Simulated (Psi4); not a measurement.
# ICl (iodine monochloride): PBE/def2-TZVP (core potential, sweep point 4)

Aim: the vertical singlet–triplet gap of ICl (iodine monochloride) at PBE/def2-TZVP (core potential, sweep point 4), from 2 runs. 

Program for the calculation: Psi4 1.11.

5 further runs of the same task are left out: 1 that didn't finish, 4 set aside as unsound or not needed.

**Experimental background.**

All values here are compiled ones from reference works and refer to the gas.

Thermochemistry gives a small positive enthalpy of formation from the elements. At 298 K it is 17.5 ± 0.1 kJ/mol [2], and another compilation has a standard value of 4.25 kcal/mol [1], about 18 kJ/mol. At 0 K the values are 19.1 ± 0.1 kJ/mol [2] and 4.574 ± 0.025 kcal/mol [3], which agree within their uncertainties. The reference state of iodine is the crystal, so a calculated formation enthalpy also needs the energy of solid iodine; the dissociation energy avoids this.

For dissociation into atoms, compiled thermochemical data give 49.6 kcal/mol at 298 K [4]. This is slightly low for that temperature, where the usual value is a little over 50 kcal/mol. Other compilations give an experimental bond energy of 50.5 kcal/mol [5] and a dissociation energy of 2.16 eV [6], about 50 kcal/mol. A static calculation without spin-orbit coupling overestimates the dissociation energy by roughly 0.35 eV, mostly because it misses the fine-structure lowering of the free iodine atom, and by a further 0.02 eV or so if zero-point energy is omitted.

Ionisation of the molecule requires 10.088 ± 0.01 eV [2].

For the bond length, a compilation based mainly on molecular spectroscopy gives 2.32 Å [7], and another gives 2.3207 Å [8].

Hyperfine structure in the microwave rotational spectrum gives a ³⁵Cl quadrupole coupling constant, eQq/h, of −82.5 MHz [10]; the same magnitude appears in a second compilation [9]. This is an older result, and later work gives about −86 MHz. For ¹²⁷I the compiled magnitude is 2944 MHz [9], also an old value, with later measurements slightly smaller.

Sources

[1] a printed reference work, on standard formation enthalpies of inorganic substances
[2] a printed reference work, on gas-phase ionization energies and ion thermochemistry of chlorine compounds
[3] a printed reference work, on enthalpies of formation of small gas molecules
[4] a printed reference work, on bond dissociation energies of gaseous molecules
[5] a printed reference work, on polar covalence and bond energies of gaseous halides
[6] a printed reference work, on electron affinities and diatomic molecule dissociation energies
[7] a printed reference work, on bond energies and bond lengths of simple molecules
[8] a printed reference work, on bond force constants and lengths of diatomic molecules
[9] a printed reference work, on nuclear quadrupole coupling in diatomic halides
[10] a printed reference work, on nuclear quadrupole coupling constants and chemical bonding

The runs below aren't set against these values.

### Step 1. The molecule

The species is ICl (2 atoms), meant as a singlet with charge 0. As SMILES, `ClI`. The coordinates come from a PBE0-D4/def2-TZVP relaxation.

Bond lengths: Cl1–I2 2.312 Å.

### Step 2. The energy at PBE/def2-TZVP (core potential, sweep point 4)

Contents of cli.in:

```
memory 1600 MB

molecule mol {
  0 1
  Cl     0.000000     0.000000    -0.002580
  I      0.000000     0.000000     2.309100
  units angstrom
  symmetry c1
}

set {
  basis                def2-TZVP
  puream               true
  scf_type             pk
  dft_radial_points    99
  dft_spherical_points 590
  d_convergence        1e-05
  e_convergence        1e-05
}

e_tot, wfn = energy("pbe", return_wfn=True)
```

Launch:

```console
$ psi4 -i cli.in -o cli.out -n 1
```

cli.out:

```text
[...]
    !!!  WARNING: ECP capability is in beta. Please check occupations closely.  !!!
[...]
  Running in c1 symmetry.
[...]
  Nuclear repulsion =   97.288688112000813
[...]
  Multiplicity = 1
[...]
  Nalpha       = 21
  Nbeta        = 21
[...]
    Number of basis functions: 87
[...]
   @RKS iter   1:  -757.38523226002644   -1.84332e+00   1.03309e-02 DIIS/ADIIS
[...]
   @RKS iter   8:  -757.72028593971652   -7.28553e-07   3.57290e-06 DIIS
[...]
    Orbital Energies [Eh]
    ---------------------
    Doubly Occupied:
       1A   -100.685832     2A     -9.198470     3A     -7.023923
       4A     -7.010735     5A     -7.010735     6A     -6.651733
       7A     -4.724973     8A     -4.705248     9A     -4.705248
      10A     -1.860791    11A     -1.854995    12A     -1.854995
      13A     -1.839085    14A     -1.839085    15A     -0.785054
      16A     -0.640881    17A     -0.391804    18A     -0.326323
      19A     -0.326323    20A     -0.241748    21A     -0.241748
[...]
  @RKS Final Energy:  -757.72028593971652
   => Energetics <=
    Nuclear Repulsion Energy =             97.2886881120008127
    One-Electron Energy =               -1346.8801110951792452
    Two-Electron Energy =                 542.1332326426404506
    DFT Exchange-Correlation Energy =     -50.2620955991784015
    Empirical Dispersion Energy =           0.0000000000000000
    VV10 Nonlocal Energy =                  0.0000000000000000
    Total Energy =                       -757.7202859397165184
[...]
 Multipole Moments:
 ------------------------------------------------------------------------------------
     Multipole            Electronic (a.u.)      Nuclear  (a.u.)        Total (a.u.)
 ------------------------------------------------------------------------------------
 L = 1.  Multiply by 2.5417464519 to convert [e a0] to [Debye]
 Dipole X            :         -0.0000000            0.0000000           -0.0000000
 Dipole Y            :         -0.0000000            0.0000000           -0.0000000
 Dipole Z            :         35.0435933          -34.6282319            0.4153614
 Magnitude           :                                                    0.4153614
[...]
```

It took 7.5 s on 1 thread of Intel Xeon at 2.70GHz, shared host; peak memory 0.55 GiB.

### Step 3. The triplet, same level

Contents of job.dat:

```
memory 1600 MB

molecule geom {
  0 3
  Cl     0.000000     0.000000    -0.002580
  I      0.000000     0.000000     2.309100
  symmetry c1
}

set {
  basis def2-TZVP
  reference uks
  puream true
  scf_type pk
  dft_radial_points 99
  dft_spherical_points 590
  d_convergence 1e-05
  e_convergence 1e-05
  maxiter 100
}

e, wfn = energy('pbe', return_wfn=True)
```

Launch:

```console
$ psi4 -n 1 job.dat job.out
```

job.out:

```text
[...]
    !!!  WARNING: ECP capability is in beta. Please check occupations closely.  !!!
[...]
  Running in c1 symmetry.
[...]
  Nuclear repulsion =   97.288688112000813
[...]
  Multiplicity = 3
[...]
  Nalpha       = 22
  Nbeta        = 20
[...]
    Number of basis functions: 87
[...]
   @UKS iter   1:  -757.17861572183131   -1.63670e+00   1.12707e-02 ADIIS/DIIS
[...]
   @UKS iter  13:  -757.64529750189126   -1.46676e-06   3.09834e-06 DIIS
[...]
   @S^2 Observed:                2.002448867E+00
[...]
    Orbital Energies [Eh]
    ---------------------
    Alpha Occupied:
       1A   -100.668940     2A     -9.183644     3A     -7.004589
       4A     -7.003410     5A     -6.995232     6A     -6.658094
       7A     -4.723921     8A     -4.721277     9A     -4.709824
      10A     -1.865068    11A     -1.864492    12A     -1.855000
      13A     -1.852802    14A     -1.850362    15A     -0.787719
      16A     -0.658654    17A     -0.391976    18A     -0.348212
      19A     -0.326578    20A     -0.275631    21A     -0.249389
      22A     -0.167148
    Alpha Virtual:
      23A      0.103026    24A      0.115431    25A      0.128214
[...]
  @UKS Final Energy:  -757.64529750189126
   => Energetics <=
    Nuclear Repulsion Energy =             97.2886881120008127
    One-Electron Energy =               -1346.8946133018703222
    Two-Electron Energy =                 542.2444922977491615
    DFT Exchange-Correlation Energy =     -50.2838646097708803
    Empirical Dispersion Energy =           0.0000000000000000
    VV10 Nonlocal Energy =                  0.0000000000000000
    Total Energy =                       -757.6452975018912639
[...]
 Multipole Moments:
 ------------------------------------------------------------------------------------
     Multipole            Electronic (a.u.)      Nuclear  (a.u.)        Total (a.u.)
 ------------------------------------------------------------------------------------
 L = 1.  Multiply by 2.5417464519 to convert [e a0] to [Debye]
 Dipole X            :          0.0000000            0.0000000            0.0000000
 Dipole Y            :          0.0000000            0.0000000            0.0000000
 Dipole Z            :         35.0361246          -34.6282319            0.4078927
 Magnitude           :                                                    0.4078927
[...]
```

Run time: 12 s. Hardware: 1 thread of Intel Xeon at 2.70GHz, shared host; peak memory 0.55 GiB.

### Step 4. Outcome

Level: PBE/def2-TZVP (core potential, sweep point 4).

| quantity | value |
| --- | --- |
| singlet: total energy | -757.72029 Eh |
| singlet: dipole moment | 1.06 D |
| singlet: HOMO energy | -6.58 eV |
| singlet: LUMO energy | -4.30 eV |
| singlet: HOMO–LUMO gap | 2.28 eV |
| triplet: total energy | -757.64530 Eh |
| triplet: dipole moment | 1.04 D |
| triplet: HOMO energy (highest over α and β) | -4.55 eV |
| triplet: ⟨S²⟩ | 2.002 |
| vertical energy of the triplet above the singlet | 2.041 eV |

In words: At this shape the triplet lies 2.04 eV (47 kcal/mol) above the singlet.
